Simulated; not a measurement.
# Zr (P6_3/mmc): relaxations under a series of pressures, by script

Wanted for Zr (P6_3/mmc): relaxations under a series of pressures.

All numbers are computed with an electronic-structure code through its Python package. Level of theory: DFT PBE, plane waves, PAW.

**1. The system**

The structure is hexagonal, space group P6_3/mmc (No. 194). The conventional cell has a = 3.232 Å, b = 3.232 Å, c = 5.147 Å, α = 90.00°, β = 90.00°, γ = 120.00°. Zr (site symmetry -6m2) is surrounded by 12 Zr at 3.18 to 3.23 Å.

The script reads POSCAR_zr:

```text
Zr
1.0
   3.23200000    0.00000000    0.00000000
  -1.61600000    2.79899410    0.00000000
   0.00000000    0.00000000    5.14700000
Zr
2
Direct
   0.33333333    0.66666667    0.25000000
   0.66666667    0.33333333    0.75000000
```

**2. Script**

Input file compress.py:

```python
'''Volume and enthalpy of Zr against pressure.'''

import dft as az
from ase.io import read
import numpy as np

def edges_and_angles(cell):
    cell = np.asarray(cell)
    a, b, c = np.linalg.norm(cell, axis=1)
    cosines = cell[1] @ cell[2] / (b * c), cell[0] @ cell[2] / (a * c), cell[0] @ cell[1] / (a * b)
    return (a, b, c, *np.degrees(np.arccos(cosines)))

atoms = read('POSCAR_zr', format='vasp')
cell = az.Crystal.from_ase(atoms)

model = (
    cell.calculation()
    .functional(az.Functional.PBE)
    .kpoints(10, 10, 5)
    .occupations('fermi_dirac', width=0.1)
)

# H = F + PV, with 1 GPa A^3 = 1/160.21766 eV
rows = []
for pressure in [0, 2, 4, 6, 8]:
    done = model.relax(cell=True, pressure=pressure, force_tolerance=0.02).run(threads=1, backend='cpu')
    cell = done.lattice.cell_ang
    n_atoms = len(done.lattice.sites)
    volume = abs(np.linalg.det(cell)) / n_atoms
    enthalpy = done.report['free_energy_ev'] / n_atoms + pressure * volume / 160.21766
    rows.append((pressure, volume, enthalpy, *edges_and_angles(cell)))
    print(f'{pressure} GPa done: {volume:.4f} A^3/atom')

print(' P (GPa)  V (A^3/atom)  H (eV/atom)     a       b       c')
for row in rows:
    print('{:8.1f} {:12.4f} {:14.5f} {:7.4f} {:7.4f} {:7.4f}'.format(*row[:6]))
p, v = np.array([row[0] for row in rows], float), np.array([row[1] for row in rows])
print('mean bulk modulus between rows (GPa):', np.round(-np.diff(p) / np.diff(np.log(v)), 1))
```

**3. The input behind the calls**

The package turns the script's settings into the engine's input (first run):

```yaml
crystal:
  lattice:
    - [3.232, 0.0, 0.0]
    - [-1.616, 2.7989941, 0.0]
    - [0.0, 0.0, 5.147]
  atoms:
    - { symbol: Zr, position: [0.33333333, 0.66666667, 0.25] }
    - { symbol: Zr, position: [0.66666667, 0.33333333, 0.75] }
kpoints:
  mp_grid:
    grid: [10, 10, 5]
hamiltonian:
  xc: pbe
scf:
  occupations:
    method: fermi_dirac
    width: 0.1
relax:
  f_tol: 0.02
  cell:
    p_target: 0.0
```

**4. The run**

Command:

```bash
$ python compress.py
```

**Question.** How far does the cell shrink over this series of pressures, and what bulk modulus does the first step imply?

The runs gave:

```
                                   quantity              value
bulk modulus between neighbouring pressures  95.7 to 114.4 GPa
                              runs compared                  5
                            range of energy     40.76 meV/atom
```

In words: The crystal stiffens as it is compressed. The volume falls from 23.39 Å³ an atom at 0 GPa to 21.66 at 8 GPa, by 7.4 %. Between 0 and 2 GPa, -V dP/dV is about 96 GPa, a mean over that step. Against the measured lattice constant a of Zr, 3.232 Å (298.15 K; a printed reference work, data compilation), the calculated 3.231 Å is off by 0.0 %. Measured lattice constant c of Zr: 5.147 Å (298.15 K; a printed reference work, data compilation). This calculation gives 5.173 Å (+0.5 %). That is the cell relaxed with PBE, without thermal expansion or zero-point motion. In run 1, over 3 moves the cell grew by 0.5 % in volume, and the space group stayed P6_3/mmc. In run 5, the volume shrank by 6.9 % over 4 moves under the 8 GPa asked, and the space group stayed P6_3/mmc. Caveats:
- Spin is left out of this run.
- At a fixed pressure a relaxation lowers the enthalpy F + PV, while F alone can rise.
- For a metal this k-point mesh is coarse: on a finer one energies can move by several to tens of meV an atom and pressures by half a GPa or more, differences at one mesh by less.
- Symmetry holds the cell in this phase, so another phase that may be stable under pressure is not reached.

**Sources of the measured values.**

From a printed reference work, data compilation, for a bulk crystal of Zr at 298.15 K: lattice constant a 3.232 Å; lattice constant c 5.147 Å.

Cost: 6 timed runs behind this (inputs of 2 atoms) needed 5.6 to 37 s of wall time each (median 7.2 s), on one thread of Arm Neoverse V2. The hosts were shared with other jobs. The program was a development build.
